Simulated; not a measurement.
# SiF2 (SMILES F[Si]F) at 6 levels

Aim: a comparison of 6 runs (UHF/STO-3G, CAM-B3LYP/STO-3G, RPA@PBE/STO-3G, UMP2/STO-3G, CCSDT/STO-3G, FCI/STO-3G) of SiF2. 

The calculation is run with an electronic-structure code.

36 further runs of the same task are left out: 4 that didn't finish, 32 set aside as unsound or not needed.

**What is known from experiment.**

The species is the free difluorosilylene molecule, with a singlet ground state, X ¹A₁. All values are taken from reference works.

Geometry offers the most direct comparison. Microwave spectroscopy gives an equilibrium Si–F distance of 1.590 Å and an equilibrium F–Si–F angle of 100.8° [5], which correspond to the minimum of a calculated potential surface. The effective r₀ angle is 101.0° [4]. The rotational constants A₀ = 1.021, B₀ = 0.294 and C₀ = 0.228 cm⁻¹ [4] belong to the ground vibrational level, so constants computed from a static geometry differ from them by vibrational averaging.

For the gas, the symmetric stretch is given as 853 cm⁻¹ and the bend as 344 cm⁻¹ [3]. A second compilation puts the bend at 345 cm⁻¹, listed with matrix data but possibly from gas-phase work, and the symmetric and antisymmetric stretches of the matrix-isolated molecule at 851.5 and 864.6 cm⁻¹ [2]. These are observed fundamentals. Harmonic frequencies should lie above them, by roughly 10 cm⁻¹ for the stretches and less for the bend. The matrix values also contain a shift due to the host, which a calculation on the free molecule leaves out.

The electric dipole moment of the singlet is 1.23 ± 0.02 D [1].

Two excited states have r₀ structures from electronic spectroscopy. The triplet ³B₁ has a bond length of 1.586 Å and an angle of 113.1°, and the singlet ¹B₁ has 1.601 Å and 115.9° [3]. The origin T₀₀ of the triplet lies 26319.478 cm⁻¹ above the ground state [3]. It connects the lowest vibrational levels of the two states, so its counterpart is the adiabatic energy difference corrected for the change in zero-point energy, not the vertical excitation energy. The singlet A ¹B₁ is excited from the ground state at 225 nm in laser-induced fluorescence on fluorine-containing plasmas [6]. That wavelength marks a vibronic transition and is likewise no measure of the vertical energy.

The enthalpy of formation is much less settled. The values for the gas are −638 ± 6 kJ/mol at 298 K [9], −619 ± 17 kJ/mol from tensimetric work [7], −587.85 kJ/mol [8] and −582 kJ/mol from transpiration measurements [7]. The first two agree within their uncertainties. The last two are older values and carry less weight. With 56 kJ/mol between the extremes, the set can expose a gross error in a computed enthalpy but cannot rank good methods.

The first ionisation energy of 11.29 ± 0.1 eV, from retarding-potential-difference electron impact [10], is an old threshold. Later values are lower, near 10.8 eV, and it is a poor target for calculation.

Sources

[1] a printed reference work, on gas-phase electric dipole moments of inorganic molecules
[2] a printed reference work, on vibrational frequencies of triatomic metal halides
[3] a printed reference work, on spectroscopy of triatomic heavy carbene analogs
[4] a printed reference work, on rotational constants and geometry of small molecules
[5] a printed reference work, on gas-phase molecular structures of inorganic molecules
[6] a printed reference work, on laser-induced fluorescence detection of plasma species
[7] a printed reference work, on structures and heats of formation of silylenes
[8] a printed reference work, on thermochemical and exergy tables of inorganic chemicals
[9] a printed reference work, on enthalpies of formation of free radicals
[10] a printed reference work, on ionization and appearance potentials of silicon compounds

This is context; the session makes no direct comparison.

## (1) Starting point

The species is SiF2 (3 atoms), meant as a singlet with charge 0. As SMILES, `F[Si]F`. The F2–Si1 distance was set to 2.426 Å, away from the relaxed value. At this shape a bond of the SMILES string is far longer than usual.

Bond lengths: Si1–F3 1.616 Å. A long bond or contact: Si1–F2 2.426 Å.

## (2) The energy at UHF/STO-3G (run 1)

Input file in.yaml:

```yaml
crystal:
  periodic: [false, false, false]
  atoms:
    - {symbol: Si, position_ang: [-0.576661, -0.002850, -1.307520]}
    - {symbol: F, position_ang: [1.165930, -0.017340, 0.380560]}
    - {symbol: F, position_ang: [-1.751031, 0.029850, -0.198470]}
basis:
  gaussian:
    orbitals: STO-3G
magnetization:
  spin_polarized: true
  initial_magnetization: 0
hamiltonian:
  xc: hf
accuracy: high
```

On the command line:

```
$ dft run in.yaml --threads 1 --pin off --max-ram 2610MiB --events-out events.jsonl --progress --plain --runs-dir runs
```

Standard output:

```text
Warning: RAYON_NUM_THREADS=1 ignored (pool sized by the plan → 1); use --threads N
Functional definition: HF
  name "HF"
  exchange = exact_x
  correlation = 0
322 factors; integrals over basis functions are off by at most 3.7e-8 eV
mean field evaluation 1: about -13096.3171 eV, gradient 1.7e1 eV
mean field evaluation 2: about -13096.3634 eV, gradient 1.7e1 eV
mean field evaluation 4: about -13101.6279 eV, gradient 5.8e0 eV
mean field evaluation 8: about -13102.2684 eV, gradient 1.4e-1 eV
mean field evaluation 16: about -13102.7741 eV, gradient 3.1e0 eV
mean field evaluation 32: about -13103.8733 eV, gradient 2.1e0 eV
mean field evaluation 64: about -13103.6340 eV, gradient 1.2e0 eV
mean field evaluation 96: about -13104.1100 eV, gradient 8.8e-2 eV
mean field evaluation 128: about -13103.8520 eV, gradient 3.3e-1 eV
mean field evaluation 160: about -13103.6854 eV, gradient 4.8e-1 eV
mean field evaluation 192: about -13097.0941 eV, gradient 3.8e0 eV
mean field evaluation 224: about -13102.2566 eV, gradient 7.0e-6 eV
mean field -13104.11088725 eV, -481.5671928211 hartree, gradient 2.0e-8 eV, S^2 0.825443; 9 other end points of the search recorded, 0 dependent functions left out
reference -13104.11088725 eV, -481.5671928211 hartree; 16, 16 occupied and 3, 3 virtual orbitals, 322 factors
Total energy: -13104.11088725 eV, -481.5671928211 hartree
```

Wall time 0.5 s (1 thread of Arm Neoverse V1, shared host).

## (3) The energy at CAM-B3LYP/STO-3G (run 2)

Input file molecule.yaml:

```yaml
crystal:
  periodic: [false, false, false]
  atoms:
    - {symbol: Si, position_ang: [-0.576661, -0.002850, -1.307520]}
    - {symbol: F, position_ang: [1.165930, -0.017340, 0.380560]}
    - {symbol: F, position_ang: [-1.751031, 0.029850, -0.198470]}
basis:
  gaussian:
    orbitals: STO-3G
hamiltonian:
  xc: {name: CAM-B3LYP}
accuracy: high
```

On the command line:

```
$ dft run molecule.yaml --threads 1 --pin off --max-ram 2610MiB --events-out events.jsonl --progress --plain --runs-dir runs
```

Standard output:

```text
Warning: RAYON_NUM_THREADS=1 ignored (pool sized by the plan → 1); use --threads N
Functional definition: CAM-B3LYP
  name "CAM-B3LYP"
  parameter alpha = 0.19
  parameter beta = 0.46
  parameter omega = 0.33/bohr
  parameter ac = 0.81
  exchange = (1 - alpha - beta)*b88_x + beta*b88_x_sr(omega) + alpha*exact_x + beta*exact_x_lr(omega)
  correlation = (1 - ac)*vwn5_c + ac*lyp_c
322 factors; integrals over basis functions are off by at most 3.7e-8 eV
136 factors; integrals over basis functions are off by at most 6.1e-10 eV
mean field evaluation 1: about -13127.3353 eV, gradient 2.6e1 eV
mean field evaluation 2: about -12863.8138 eV, gradient 2.2e2 eV
mean field evaluation 4: about -13109.8140 eV, gradient 9.3e1 eV
mean field evaluation 8: about -13134.3498 eV, gradient 1.1e-1 eV
mean field -13134.34987926 eV, -482.6784552809 hartree, gradient 2.9e-8 eV, S^2 0.000000; 0 other end points of the search recorded, 0 dependent functions left out
reference -13134.34988909 eV, -482.6784556419 hartree; 16, 16 occupied and 3, 3 virtual orbitals, 322 factors
Total energy: -13134.34988909 eV, -482.6784556419 hartree
```

It took 1 s on 1 thread of Arm Neoverse V1, shared host; peak memory 0.091 GiB.

Runs 3 to 5 aren't shown in full; the table further down has their settings and results.

## (4) The energy at FCI/STO-3G (run 6)

Input file job.yaml:

```yaml
crystal:
  periodic: [false, false, false]
  atoms:
    - symbol: Si
      position_ang: [-0.576661, -0.002850, -1.307520]
    - symbol: F
      position_ang: [1.165930, -0.017340, 0.380560]
    - symbol: F
      position_ang: [-1.751031, 0.029850, -0.198470]
basis:
  gaussian:
    orbitals: STO-3G
correlation:
  method: fci
  frozen_orbitals: {F: 1, Si: 5}
accuracy: high
```

On the command line:

```
$ dft run job.yaml --threads 1 --pin off --max-ram 2610MiB --events-out events.jsonl --progress --plain --runs-dir runs
```

Standard output (excerpt; [...] marks lines left out):

```text
Warning: RAYON_NUM_THREADS=1 ignored (pool sized by the plan → 1); use --threads N
Functional definition: HF
  name "HF"
[...]
322 factors; integrals over basis functions are off by at most 3.7e-8 eV
[...]
mean field -13102.25656101 eV, -481.4990475886 hartree, gradient 2.5e-8 eV, S^2 0.000000; 1 other end points of the search recorded, 0 dependent functions left out; unrestricted orbitals would lower it
[...]
unrestricted determinant -13104.11088725 eV, -481.5671928209 hartree, S^2 0.8254
7 core orbitals not correlated: weight in the atoms' cores, before any rotation towards them, 1.000 or more for the frozen orbitals, at most 0.000 for the correlated occupied ones
reference -13102.25656101 eV, -481.4990475886 hartree; 9, 9 occupied and 3, 3 virtual orbitals, 322 factors
state -13106.54688842 eV, -481.6567142127 hartree
Total energy: -13106.54688842 eV, -481.6567142127 hartree
```

Run time: 0.55 s. Hardware: 1 thread of Arm Neoverse V1, shared host.

## (5) All runs side by side

| run | level | frozen core orbitals | energy (Eh) | wall time |
| --- | --- | --- | --- | --- |
| 1 | UHF/STO-3G | – | -481.567193 | 0.5 s |
| 2 | CAM-B3LYP/STO-3G | – | -482.678456 | 1 s |
| 3 | RPA@PBE/STO-3G | 7 | -481.717530 | 2.9 s |
| 4 | UMP2/STO-3G | 7 | -481.611517 | 0.85 s |
| 5 | CCSDT/STO-3G | 7 | -481.655257 | 0.54 s |
| 6 | FCI/STO-3G | 7 | -481.656714 | 0.55 s |

## (6) What came out

```
                                          quantity          value
                               run 6: total energy  -481.65671 Eh
run 6: correlation energy (7 core orbitals frozen)     -157.7 mEh
```

What this shows: Against full CI in this basis: UHF +89.5 mEh; UMP2 +45.2 mEh; CCSDT +1.5 mEh. In run 5 the log says that unrestricted orbitals would lower the reference, so the values rest on an unstable closed-shell determinant (other closed-shell runs at this shape may share the fault). In runs 1, 2, 3, 4, 5, 6 the basis is minimal, so the values are rough. Spin contamination of the reference: run 1 ⟨S²⟩ = 0.83, run 4 ⟨S²⟩ = 0.83. Where it is this large, the reference is a mixture of spin states, and values that rest on it are in doubt. All runs together took 6.4 s, the longest 2.9 s.
